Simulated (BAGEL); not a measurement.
# SiF2 (SMILES F[Si]F): HF/STO-3G (density fitting with qzvpp-jkfit)

What is the vertical singlet–triplet gap of SiF2 at HF/STO-3G (density fitting with qzvpp-jkfit)? 

The results are computed with BAGEL 1.2.2.

5 further runs of the same task are left out: 5 set aside as unsound or not needed. Runs told in other sessions of the task aren't counted.

**What is known from experiment.**

The species is the free difluorosilylene molecule, with a singlet ground state, X ¹A₁. All values are taken from reference works.

Geometry offers the most direct comparison. Microwave spectroscopy gives an equilibrium Si–F distance of 1.590 Å and an equilibrium F–Si–F angle of 100.8° [5], which correspond to the minimum of a calculated potential surface. The effective r₀ angle is 101.0° [4]. The rotational constants A₀ = 1.021, B₀ = 0.294 and C₀ = 0.228 cm⁻¹ [4] belong to the ground vibrational level, so constants computed from a static geometry differ from them by vibrational averaging.

For the gas, the symmetric stretch is given as 853 cm⁻¹ and the bend as 344 cm⁻¹ [3]. A second compilation puts the bend at 345 cm⁻¹, listed with matrix data but possibly from gas-phase work, and the symmetric and antisymmetric stretches of the matrix-isolated molecule at 851.5 and 864.6 cm⁻¹ [2]. These are observed fundamentals. Harmonic frequencies should lie above them, by roughly 10 cm⁻¹ for the stretches and less for the bend. The matrix values also contain a shift due to the host, which a calculation on the free molecule leaves out.

The electric dipole moment of the singlet is 1.23 ± 0.02 D [1].

Two excited states have r₀ structures from electronic spectroscopy. The triplet ³B₁ has a bond length of 1.586 Å and an angle of 113.1°, and the singlet ¹B₁ has 1.601 Å and 115.9° [3]. The origin T₀₀ of the triplet lies 26319.478 cm⁻¹ above the ground state [3]. It connects the lowest vibrational levels of the two states, so its counterpart is the adiabatic energy difference corrected for the change in zero-point energy, not the vertical excitation energy. The singlet A ¹B₁ is excited from the ground state at 225 nm in laser-induced fluorescence on fluorine-containing plasmas [6]. That wavelength marks a vibronic transition and is likewise no measure of the vertical energy.

The enthalpy of formation is much less settled. The values for the gas are −638 ± 6 kJ/mol at 298 K [9], −619 ± 17 kJ/mol from tensimetric work [7], −587.85 kJ/mol [8] and −582 kJ/mol from transpiration measurements [7]. The first two agree within their uncertainties. The last two are older values and carry less weight. With 56 kJ/mol between the extremes, the set can expose a gross error in a computed enthalpy but cannot rank good methods.

The first ionisation energy of 11.29 ± 0.1 eV, from retarding-potential-difference electron impact [10], is an old threshold. Later values are lower, near 10.8 eV, and it is a poor target for calculation.

Sources

[1] a printed reference work, on gas-phase electric dipole moments of inorganic molecules
[2] a printed reference work, on vibrational frequencies of triatomic metal halides
[3] a printed reference work, on spectroscopy of triatomic heavy carbene analogs
[4] a printed reference work, on rotational constants and geometry of small molecules
[5] a printed reference work, on gas-phase molecular structures of inorganic molecules
[6] a printed reference work, on laser-induced fluorescence detection of plasma species
[7] a printed reference work, on structures and heats of formation of silylenes
[8] a printed reference work, on thermochemical and exergy tables of inorganic chemicals
[9] a printed reference work, on enthalpies of formation of free radicals
[10] a printed reference work, on ionization and appearance potentials of silicon compounds

The runs below aren't set against these values.

### Step 1. The system as given

SiF2 has 3 atoms, charge 0, and is taken as a singlet. As SMILES, `F[Si]F`. Geometry: relaxed at PBE0-D4/def2-TZVP.

Bond lengths: F1–Si2 1.602 Å, Si2–F3 1.602 Å. Angles: F1–Si2–F3 100.6°.

### Step 2. The energy at HF/STO-3G (density fitting with qzvpp-jkfit)

Input file job.json:

```json
{ "bagel" : [

{
  "title" : "molecule",
  "basis" : "sto-3g",
  "df_basis" : "qzvpp-jkfit",
  "angstrom" : "true",
  "geometry" : [
    { "atom" : "F", "xyz" : [       0.166300,       1.246800,       0.229400 ] },
    { "atom" : "Si", "xyz" : [      -0.594900,      -0.046400,      -0.330100 ] },
    { "atom" : "F", "xyz" : [       0.428600,      -1.200400,       0.100700 ] }
  ]
},

{
  "title" : "hf"
},

{
  "title" : "print",
  "file" : "orbitals.molden",
  "orbitals" : "true"
}

]}
```

Command:

```sh
$ BAGEL_NUM_THREADS=1 BAGEL job.json > job.out
```

Standard output:

```text
* using 1 threads per process

  ===============================================================
  ===============================================================

  *** Geometry ***

  { "atom" : "F", "xyz" : [      0.314261,      2.356111,      0.433503 ] },
  { "atom" : "Si", "xyz" : [     -1.124198,     -0.087683,     -0.623799 ] },
  { "atom" : "F", "xyz" : [      0.809937,     -2.268427,      0.190295 ] },

  Number of auxiliary basis functions:      282

  Since a DF basis is specified, we compute 2- and 3-index integrals:
    o Being stored without compression. Storage requirement is 0.001 GB

  Number of basis functions:       19
  Number of electrons      :       32

    * METHOD: MOLECULE                             0.05

  *** RHF ***

  === Nuclear Repulsion ===
   100.6584136052

      * DIIS with orbital gradients will be used.

  === RHF iteration (sto-3g) ===
      0       -481.59907761          0.02365207           0.00
      1       -481.67949877          0.00641314           0.00
      2       -481.68388996          0.00104289           0.00
      3       -481.68425024          0.00027032           0.00
      4       -481.68427115          0.00006050           0.00
      5       -481.68427189          0.00001010           0.00
      6       -481.68427192          0.00000113           0.00
      7       -481.68427192          0.00000026           0.00
      8       -481.68427192          0.00000006           0.00
      9       -481.68427192          0.00000001           0.00
     10       -481.68427192          0.00000000           0.00
    * SCF iteration converged.

    * Permanent dipole moment:
           (    0.304880,     0.023771,     0.169172) a.u.

    * METHOD: HF                                   0.08

    * METHOD: PRINT                                0.00

  ===============================================================
```

It took 0.26 s on 1 thread of Arm Neoverse V1, shared host.

### Step 3. The triplet

Input file input.json:

```json
{ "bagel" : [

{
  "title" : "molecule",
  "basis" : "sto-3g",
  "df_basis" : "qzvpp-jkfit",
  "angstrom" : true,
  "geometry" : [
    { "atom" : "F", "xyz" : [    0.166300,    1.246800,    0.229400 ] },
    { "atom" : "Si", "xyz" : [   -0.594900,   -0.046400,   -0.330100 ] },
    { "atom" : "F", "xyz" : [    0.428600,   -1.200400,    0.100700 ] }
  ]
},
{ "title" : "uhf", "nopen" : 2 },
{ "title" : "print", "file" : "orbitals.molden", "orbitals" : true }

]}
```

Command:

```sh
$ BAGEL_NUM_THREADS=1 BAGEL input.json > input.out
```

Standard output:

```text
* using 1 threads per process

  ===============================================================
  ===============================================================

  *** Geometry ***

  { "atom" : "F", "xyz" : [      0.314261,      2.356111,      0.433503 ] },
  { "atom" : "Si", "xyz" : [     -1.124198,     -0.087683,     -0.623799 ] },
  { "atom" : "F", "xyz" : [      0.809937,     -2.268427,      0.190295 ] },

  Number of auxiliary basis functions:      282

  Since a DF basis is specified, we compute 2- and 3-index integrals:
    o Being stored without compression. Storage requirement is 0.001 GB

  Number of basis functions:       19
  Number of electrons      :       32

    * METHOD: MOLECULE                             0.05

  *** Open-shell HF ***

  === Nuclear Repulsion ===
   100.6584136052

      * DIIS with orbital gradients will be used.

  === UHF iteration (sto-3g) ===
      0       -481.51434394          0.03715606           0.01
      1       -481.57754315          0.00750461           0.01
      2       -481.58078149          0.00209386           0.01
      3       -481.58119218          0.00082823           0.01
      4       -481.58129909          0.00010001           0.01
      5       -481.58130137          0.00002295           0.01
      6       -481.58130174          0.00001285           0.01
      7       -481.58130184          0.00000816           0.01
      8       -481.58130188          0.00000288           0.01
      9       -481.58130188          0.00000122           0.01
     10       -481.58130188          0.00000040           0.01
     11       -481.58130188          0.00000009           0.01
     12       -481.58130188          0.00000002           0.01
     13       -481.58130188          0.00000000           0.01
    * SCF iteration converged.

    * S^2 (UHF) is 2.0073

    * Permanent dipole moment:
           (    0.826593,     0.064469,     0.458662) a.u.

    * METHOD: UHF                                  0.14

    * METHOD: PRINT                                0.00

  ===============================================================
```

Run time: 0.32 s. Hardware: 1 thread of Arm Neoverse V1, shared host.

### Step 4. Results

Level: HF/STO-3G (density fitting with qzvpp-jkfit).

| quantity | value |
| --- | --- |
| singlet: total energy | -481.68427 Eh |
| singlet: dipole moment | 0.89 D |
| singlet: HOMO energy | -6.84 eV |
| singlet: LUMO energy | 6.81 eV |
| singlet: HOMO–LUMO gap | 13.65 eV |
| triplet: total energy | -481.58130 Eh |
| triplet: dipole moment | 2.41 D |
| triplet: ⟨S²⟩ | 2.007 |
| vertical energy of the triplet above the singlet | 2.802 eV |

**Reading.** At this shape the triplet lies 2.80 eV (65 kcal/mol) above the singlet. In a minimal basis such a difference can be off by several eV, whatever the method.
